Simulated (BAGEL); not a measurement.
**LiBr (SMILES [Li][Br]): CASPT2(8,8)/6-31G(d) (density fitting with qzvpp-jkfit, spherical functions)**

Aim: the vertical ionisation energy of LiBr at CASPT2(8,8)/6-31G* (density fitting with qzvpp-jkfit, spherical functions), from 2 runs. 

The results are computed with BAGEL 1.2.2.

11 further runs of the same task are left out: 1 that didn't finish, 10 set aside as unsound or not needed. Runs told in other sessions of the task aren't counted.

**Experimental background.**

**Q: How long is the bond?**
A: The equilibrium Li–Br distance in the gas-phase molecule is $2.17$ Å, a compiled value [4]. The rotational constant of the $X\,^1\Sigma^+$ ground state, compiled from molecular spectroscopy, is $B_e = 0.5554\ \mathrm{cm^{-1}}$ [6]. The two agree if the lithium is $^7\mathrm{Li}$; with $^6\mathrm{Li}$ the constant would be about 15% larger at the same distance.

**Q: What is the vibrational frequency?**
A: The compiled harmonic constant of the ground state is $\omega_e = 563.2\ \mathrm{cm^{-1}}$ [6]. Another reference work gives $563\ \mathrm{cm^{-1}}$ as the fundamental [1]. That label is doubtful, because anharmonicity puts the fundamental several $\mathrm{cm^{-1}}$ below $\omega_e$. A calculated harmonic frequency is best set beside the first value.

**Q: How strong is the bond?**
A: Reference works give a dissociation energy $D_e$ of $423\ \mathrm{kJ/mol}$, to neutral atoms rather than ions [1], a diatomic bond strength of $418\ \mathrm{kJ/mol}$ [2], and an experimental bond energy of $101\ \mathrm{kcal/mol}$ [3]. In common units these span about $5\ \mathrm{kJ/mol}$, so they suit a general comparison better than a fine test.

**Q: How large is the dipole moment?**
A: Compiled gas-phase values are $7.23$ D [4], $7.27$ D [5] and $24.26 \times 10^{-30}\ \mathrm{C\,m}$ [1]. The last equals the second after conversion, and the whole spread is below 1%.

**Q: What is known of the field gradient at bromine?**
A: The $^{79}\mathrm{Br}$ quadrupole coupling has a magnitude of $37.2\ \mathrm{MHz}$ in a compilation from 1955 [7]. This is an old value, and it does not fix the sign of the gradient.

Sources

[1] a printed reference work, on ionic bonding in gas-phase alkali halide molecules
[2] a printed reference work, on melting points, boiling points and bond dissociation energies
[3] a printed reference work, on polar covalence and bond energies of gaseous halides
[4] a printed reference work, on thermodynamic properties and molecular dipole moments tables
[5] a printed reference work, on bond lengths and dipole moments of small molecules
[6] a printed reference work, on spectroscopic constants of diatomic molecules
[7] a printed reference work, on nuclear quadrupole coupling in diatomic halides

This is context; the session makes no direct comparison.

### 1 The system as given

LiBr: 2 atoms, total charge 0, spin state singlet. SMILES: `[Li][Br]`. The shape is that of a PBE0-D4/def2-TZVP optimisation.

Bond lengths: Li1–Br2 2.172 Å.

### 2 A single-point energy at CASPT2(8,8)/6-31G(d) (density fitting with qzvpp-jkfit, spherical functions)

Contents of input.json:

```json
{ "bagel": [

{
  "title": "molecule",
  "basis": "6-31gs.json",
  "df_basis": "qzvpp-jkfit",
  "angstrom": true,
  "geometry": [
    { "atom": "Li", "xyz": [   -0.910300,    0.277700,   -0.476100 ] },
    { "atom": "Br", "xyz": [    0.939700,   -0.337900,    0.480100 ] }
  ]
},
{
  "title": "hf"
},
{
  "title": "casscf",
  "nstate": 1,
  "nact": 8,
  "nclosed": 15,
  "maxiter": 200,
  "natocc": true
},
{
  "title": "print",
  "file": "orbitals.molden",
  "orbitals": true
},
{
  "title": "smith",
  "method": "caspt2",
  "ms": true,
  "xms": true,
  "sssr": true,
  "shift": 0.0,
  "ncore": 9
}

]}
```

The basis set 6-31G* is read from a file made from the Basis Set Exchange's data (not shown).

Launch:

```bash
BAGEL_NUM_THREADS=1 BAGEL input.json > input.out
```

Output:

```text
* using 1 threads per process

  ===============================================================
  ===============================================================

  *** Geometry ***

  { "atom" : "Li", "xyz" : [     -1.720218,      0.524777,     -0.899699 ] },
  { "atom" : "Br", "xyz" : [      1.775776,     -0.638538,      0.907258 ] },

  Number of auxiliary basis functions:      317

  Since a DF basis is specified, we compute 2- and 3-index integrals:
    o Being stored without compression. Storage requirement is 0.005 GB

  Number of basis functions:       46
  Number of electrons      :       38

    * METHOD: MOLECULE                             0.09

  *** RHF ***

  === Nuclear Repulsion ===
    25.5866589776

      * DIIS with orbital gradients will be used.

  === RHF iteration (6-31gs.json) ===
      0      -2579.60183116          0.00961978           0.02
      1      -2579.63062525          0.00575702           0.02
      2      -2579.63436691          0.00034790           0.02
      3      -2579.63443355          0.00010104           0.02
      4      -2579.63443907          0.00001793           0.02
      5      -2579.63443926          0.00000533           0.02
      6      -2579.63443927          0.00000175           0.02
      7      -2579.63443927          0.00000034           0.02
      8      -2579.63443927          0.00000005           0.02
      9      -2579.63443927          0.00000001           0.02
     10      -2579.63443927          0.00000000           0.02
    * SCF iteration converged.

    * Permanent dipole moment:
           (    2.516938,    -0.837528,     1.300917) a.u.

    * METHOD: HF                                   0.32

  ---------------------------
      CASSCF calculation
  ---------------------------

    * nstate   :      1
    * nclosed  :     15
    * nact     :      8
    * nvirt    :     23
  === CASSCF iteration (6-31gs.json) ===

    * Using the second-order algorithm

      0  0     -2579.63530009     3.06e-04      0.04

      1  0     -2579.64979672     2.34e-03      0.14

      2  0     -2579.66710350     1.02e-03      0.14

      3  0     -2579.67566659     6.19e-04      0.14

      4  0     -2579.67931166     6.93e-04      0.13

      5  0     -2579.68145715     4.37e-04      0.14

      6  0     -2579.68221627     1.95e-04      0.14

      7  0     -2579.68253835     1.06e-04      0.14

      8  0     -2579.68278084     8.81e-05      0.14

      9  0     -2579.68302782     8.97e-05      0.13

     10  0     -2579.68326039     8.54e-05      0.14

     11  0     -2579.68341526     6.57e-05      0.14

     12  0     -2579.68348300     4.06e-05      0.14

     13  0     -2579.68350418     2.17e-05      0.14

     14  0     -2579.68350958     1.07e-05      0.14

     15  0     -2579.68351081     5.15e-06      0.14

     16  0     -2579.68351108     2.44e-06      0.13

     17  0     -2579.68351114     1.16e-06      0.14

     18  0     -2579.68351115     5.46e-07      0.13

     19  0     -2579.68351115     2.58e-07      0.13

     20  0     -2579.68351116     1.22e-07      0.14

     21  0     -2579.68351116     5.83e-08      0.13

     22  0     -2579.68351116     2.81e-08      0.14

     23  0     -2579.68351116     1.44e-08      0.13

     24  0     -2579.68351116     1.04e-08      0.13

     25  0     -2579.68351116     1.24e-08      0.12

     26  0     -2579.68351116     1.78e-08      0.12

     27  0     -2579.68351116     2.63e-08      0.13

     28  0     -2579.68351116     3.89e-08      0.13

     29  0     -2579.68351116     5.76e-08      0.13

     30  0     -2579.68351116     8.53e-08      0.13

     31  0     -2579.68351116     1.26e-07      0.12

     32  0     -2579.68351116     1.87e-07      0.12

     33  0     -2579.68351116     2.77e-07      0.12

     34  0     -2579.68351116     4.10e-07      0.12

     35  0     -2579.68351117     6.08e-07      0.12

     36  0     -2579.68351118     9.00e-07      0.13

     37  0     -2579.68351121     1.33e-06      0.13

     38  0     -2579.68351127     1.97e-06      0.13

     39  0     -2579.68351140     2.92e-06      0.13

     40  0     -2579.68351169     4.33e-06      0.12

     41  0     -2579.68351232     6.41e-06      0.13

     42  0     -2579.68351372     9.51e-06      0.12

     43  0     -2579.68351679     1.41e-05      0.13

     44  0     -2579.68352357     2.10e-05      0.13

     45  0     -2579.68353865     3.15e-05      0.13

     46  0     -2579.68357275     4.79e-05      0.12

     47  0     -2579.68365273     7.50e-05      0.14

     48  0     -2579.68385553     1.25e-04      0.13

     49  0     -2579.68445624     2.29e-04      0.14

     50  0     -2579.68662119     4.42e-04      0.13

     51  0     -2579.69150456     4.57e-04      0.13

     52  0     -2579.69326083     1.26e-04      0.14

     53  0     -2579.69338151     2.83e-05      0.13

     54  0     -2579.69338765     7.08e-06      0.14

     55  0     -2579.69338797     1.86e-06      0.14

     56  0     -2579.69338799     4.97e-07      0.14

     57  0     -2579.69338799     1.34e-07      0.13

     58  0     -2579.69338799     3.58e-08      0.14

     59  0     -2579.69338799     9.57e-09      0.13

    * Second-order optimization converged. *

     guess   0:   closed 1111....             open ........

  === FCI iteration ===

      0  0     -2579.63424661     4.88e-03      0.00
      1  0     -2579.69142238     1.12e-03      0.00
      2  0     -2579.69334217     1.77e-04      0.00
      3  0     -2579.69338650     2.99e-05      0.00
      4  0     -2579.69338791     6.79e-06      0.00
      5  0     -2579.69338799     1.23e-06      0.00
      6  0     -2579.69338799     1.96e-07      0.00
      7  0     -2579.69338799     3.41e-08      0.00
      8  0     -2579.69338799     5.44e-09      0.00
      9  0     -2579.69338799     7.26e-10      0.00
     10  0     -2579.69338799     1.04e-10      0.00
     11  0 *   -2579.69338799     1.55e-11      0.00

     * ci vector, state   0, <S^2> = -0.0000
       2222....    -0.9848834675

    * METHOD: CASSCF                               7.91

    * METHOD: PRINT                                0.01

  === SMITH program ===

    * freezing 9 orbitals

    * Approximate memory requirement for SMITH calulation per MPI process:
      o Storage requirement for T-amplitude, lambda, and residual is 0.00 GB
      o Storage requirement for MO integrals is 0.00 GB
    * Calculating and saving rdm4f

    * Zeroth order energy : state  0       -3.8640205788

    * CASPT2 iteration is performed using redundant basis

      ---- iteration ----

        0    -0.20275702     0.00578231      0.09
        1    -0.20338033     0.00069167      0.09
        2    -0.20339878     0.00009897      0.09
        3    -0.20339920     0.00001841      0.15
        4    -0.20339921     0.00000313      0.16
        5    -0.20339921     0.00000039      0.15

      -------------------

    * CASPT2 energy : state  0    -2579.8967872014
        reference weight              0.9613860236

    * METHOD: SMITH                                1.94

  ===============================================================
```

Wall time 11 s (1 thread of Arm Neoverse V1, shared host); peak memory 0.29 GiB.

### 3 The doublet cation at the same level

input.json, as its differences from that of step 2:

```diff
@@ -13,3 +13,4 @@
 {
-  "title": "hf"
+  "title": "hf",
+  "charge": 2
 },
@@ -20,2 +21,4 @@
   "nclosed": 15,
+  "charge": 1,
+  "nspin": 1,
   "maxiter": 200,
```

The basis set 6-31G* is read from a file made from the Basis Set Exchange's data (not shown).

Launch:

```bash
BAGEL_NUM_THREADS=1 BAGEL input.json > input.out
```

Output:

```text
* using 1 threads per process

  ===============================================================
  ===============================================================

  *** Geometry ***

  { "atom" : "Li", "xyz" : [     -1.720218,      0.524777,     -0.899699 ] },
  { "atom" : "Br", "xyz" : [      1.775776,     -0.638538,      0.907258 ] },

  Number of auxiliary basis functions:      317

  Since a DF basis is specified, we compute 2- and 3-index integrals:
    o Being stored without compression. Storage requirement is 0.005 GB

  Number of basis functions:       46
  Number of electrons      :       38

    * METHOD: MOLECULE                             0.09

  *** RHF ***

  === Nuclear Repulsion ===
    25.5866589776

      * DIIS with orbital gradients will be used.

  === RHF iteration (6-31gs.json) ===
      0      -2578.57009534          0.00995098           0.02
      1      -2578.61142043          0.00344987           0.02
      2      -2578.61236525          0.00088405           0.02
      3      -2578.61244803          0.00006523           0.02
      4      -2578.61244960          0.00001141           0.02
      5      -2578.61244964          0.00000179           0.02
      6      -2578.61244964          0.00000039           0.02
      7      -2578.61244964          0.00000003           0.02
      8      -2578.61244964          0.00000001           0.02
    * SCF iteration converged.

    * Permanent dipole moment:
           (    2.485072,    -0.826924,     1.284446) a.u.

    * METHOD: HF                                   0.27

  ---------------------------
      CASSCF calculation
  ---------------------------

    * nstate   :      1
    * nclosed  :     15
    * nact     :      8
    * nvirt    :     23
  === CASSCF iteration (6-31gs.json) ===

    * Using the second-order algorithm

      0  0     -2579.31132914     1.47e-02      0.03

      1  0     -2579.32836625     9.55e-04      0.13

      2  0     -2579.35103734     1.19e-03      0.12

      3  0     -2579.36609534     8.63e-04      0.12

      4  0     -2579.38051906     6.76e-04      0.12

      5  0     -2579.38336142     1.54e-04      0.13

      6  0     -2579.38343154     2.80e-05      0.12

      7  0     -2579.38343274     4.78e-06      0.13

      8  0     -2579.38343277     8.04e-07      0.13

      9  0     -2579.38343277     1.36e-07      0.13

     10  0     -2579.38343277     2.31e-08      0.13

     11  0     -2579.38343277     3.98e-09      0.12

    * Second-order optimization converged. *

     guess   0:   closed 111.....             open ...1....

  === FCI iteration ===

      0  0     -2579.32190661     5.49e-03      0.00
      1  0     -2579.38128744     1.26e-03      0.00
      2  0     -2579.38337883     2.01e-04      0.00
      3  0     -2579.38343101     3.65e-05      0.00
      4  0     -2579.38343272     6.09e-06      0.00
      5  0     -2579.38343277     8.95e-07      0.00
      6  0     -2579.38343277     1.61e-07      0.00
      7  0     -2579.38343277     2.95e-08      0.00
      8  0     -2579.38343277     4.79e-09      0.00
      9  0     -2579.38343277     8.08e-10      0.00
     10  0     -2579.38343277     1.41e-10      0.00
     11  0 *   -2579.38343277     2.86e-11      0.00

     * ci vector, state   0, <S^2> = 0.7500
       222a....    -0.9836950947
       a22b...a    -0.0542723701

    * METHOD: CASSCF                               1.46

    * METHOD: PRINT                                0.01

  === SMITH program ===

    * freezing 9 orbitals

    * Approximate memory requirement for SMITH calulation per MPI process:
      o Storage requirement for T-amplitude, lambda, and residual is 0.00 GB
      o Storage requirement for MO integrals is 0.00 GB
    * Calculating and saving rdm4f

    * Zeroth order energy : state  0       -5.5884904678

    * CASPT2 iteration is performed using redundant basis

      ---- iteration ----

        0    -0.18184561     0.00496020      0.08
        1    -0.18221040     0.00037267      0.08
        2    -0.18221568     0.00004318      0.13
        3    -0.18221574     0.00000495      0.13
        4    -0.18221574     0.00000063      0.13

      -------------------

    * CASPT2 energy : state  0    -2579.5656485112
        reference weight              0.9707205757

    * METHOD: SMITH                                1.69

  ===============================================================
```

Run time: 3.9 s. Hardware: 1 thread of Arm Neoverse V1, shared host; peak memory 0.25 GiB.

### 4 Results

At CASPT2(8,8)/6-31G* (density fitting with qzvpp-jkfit, spherical functions), 9 core orbitals frozen:

| quantity | value |
| --- | --- |
| singlet LiBr: total energy | -2579.89679 Eh |
| doublet cation: total energy | -2579.56565 Eh |
| vertical ionisation energy (to the doublet cation) | 9.011 eV |

In words: Removing an electron at fixed nuclei costs 9.01 eV (208 kcal/mol).
